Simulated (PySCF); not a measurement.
**DF-CCSD(T)/pc-1 (density fitting, electric field (0, 0, 0.02) a.u.) run of GeH4 (germane)**

Aim: the energy of GeH4 (germane). Input form: a Python script.

Program for the calculation: PySCF 2.14.0.

6 further runs of the same task are left out: 6 set aside as unsound or not needed.

## Step 1: Starting point

The species is GeH4 (5 atoms), meant as a singlet with charge 0. As SMILES, `[GeH4]`. The shape is that of a PBE0-D4/def2-TZVP optimisation.

Bond lengths: Ge1–H2 1.534 Å, Ge1–H3 1.534 Å, Ge1–H4 1.534 Å, Ge1–H5 1.534 Å. Angles: H2–Ge1–H3 109.5°, H2–Ge1–H4 109.5°, H2–Ge1–H5 109.5°, H3–Ge1–H4 109.5°, H3–Ge1–H5 109.5°, H4–Ge1–H5 109.5°.

## Step 2: The energy at DF-CCSD(T)/pc-1 (density fitting, electric field (0, 0, 0.02) a.u.)

Input file input.xyz:

```xyz
5
GeH4
Ge     0.000100     0.000100     0.000000
H      1.148100    -0.756300     0.680600
H     -1.238800    -0.030000     0.904200
H     -0.329200    -0.669100    -1.340600
H      0.419800     1.455400    -0.244100
```

Input file input.py:

```python
# [GeH4]
import numpy
from pyscf import gto, scf, cc

mol = gto.M(
    atom='input.xyz',
    max_memory=1860,
    verbose=4,
    spin=0,
    basis='pc-1',
    charge=0,
)

mf = scf.RHF(mol)
mf = mf.density_fit()
field = numpy.array([0.0, 0.0, 0.02])  # atomic units
h1 = mf.get_hcore() + numpy.einsum('x,xij->ij', field, mol.intor('int1e_r'))
mf.get_hcore = lambda *args: h1
mf.kernel()

mycc = cc.CCSD(mf, frozen=9).density_fit()
mycc.kernel()
e_t = mycc.ccsd_t()
etot = mycc.e_tot + e_t
print('E(%s) = %.9f' % ('DF-CCSD(T)', etot))
dip = mf.dip_moment()
pop, q = mf.mulliken_pop()
```

Started as:

```console
OMP_NUM_THREADS=1 python input.py
```

**Question.** What will come out? Wanted: total energy; HOMO–LUMO gap; correlation energy; (T) correction; T1 diagnostic.

Answer, from the run:

Level: DF-CCSD(T)/pc-1 (density fitting, electric field (0, 0, 0.02) a.u.), 9 core orbitals frozen.

```
                                   quantity           value
                               total energy  -2077.72080 Eh
      HOMO–LUMO gap (Hartree–Fock orbitals)        16.54 eV
correlation energy (9 core orbitals frozen)      -152.7 mEh
                             (T) correction       -3.05 mEh
                              T1 diagnostic           0.008
```

In words: The triples make up 2.0 % of the correlation energy.

**Sources of the measured values.**

All the values below are taken from reference works and serve as general checks on a calculation rather than fine tests.

The Ge-H bond length of the tetrahedral molecule is given as 1.5251 Å, from infrared and Raman spectroscopy [2], and as 1.527 Å [1]. The two differ by about 0.002 Å, so either can serve as the reference for a computed geometry.

The fundamentals from vibrational spectroscopy are ν1 (a1) at 2106 cm⁻¹, ν2 (e) at 930.9 cm⁻¹, ν3 (t2) at 2113.6 cm⁻¹ and ν4 (t2) at 819.3 cm⁻¹ [3]. The antisymmetric stretch is also listed at 2114 cm⁻¹ [1]. In these older values the two stretches lie about 8 cm⁻¹ apart; later high-resolution work puts them closer still, within roughly 1 cm⁻¹, so their order is a poor test of a harmonic calculation. Against a static calculation, zero-point motion lengthens the bond by roughly 0.01 Å, and anharmonicity lowers the stretching fundamentals by roughly 80 cm⁻¹ from their harmonic values.

Soft X-ray absorption shows Ge 3p excitation lines at 124.7 and 129.7 eV [4]. These compare with energies of core-excited states, not with ground-state orbital energies.

The ⁷³Ge NMR shift is −283.7 ppm relative to Me4Ge [5], probably measured in the liquid or in solution rather than in the gas, so it is only a rough guide for the free molecule; a computed counterpart needs the shielding of both molecules at the same level of theory.

Two energies call for caution. The proton affinity, for formation of GeH5⁺, is 166.2 kcal/mol from work of 1980 [6]; it is tied to the scale of its time, and the later scale is higher. The first ionisation potential is listed as 11.33 eV [6], an old onset value well above the adiabatic threshold of about 10.5 eV from later photoionisation work, and it is not a sound reference for an adiabatic calculation.

Sources

[1] a printed reference work, on XH stretching frequencies of simple hydrides
[2] a printed reference work, on gas-phase molecular structures, bond lengths and angles
[3] a printed reference work, on vibrational frequencies of small polyatomic molecules
[4] a printed reference work, on synchrotron absorption and photoionization spectroscopy of molecules
[5] a printed reference work, on NMR chemical shifts of germanium, tin and lead
[6] a printed reference work, on gas-phase ion energetics and ionization potentials

Cost: the PySCF run behind this (5 atoms in its input) took 1.2 s of wall time on one thread of Intel Xeon 6975P-C (Granite Rapids). The host was shared, so the time is rough.
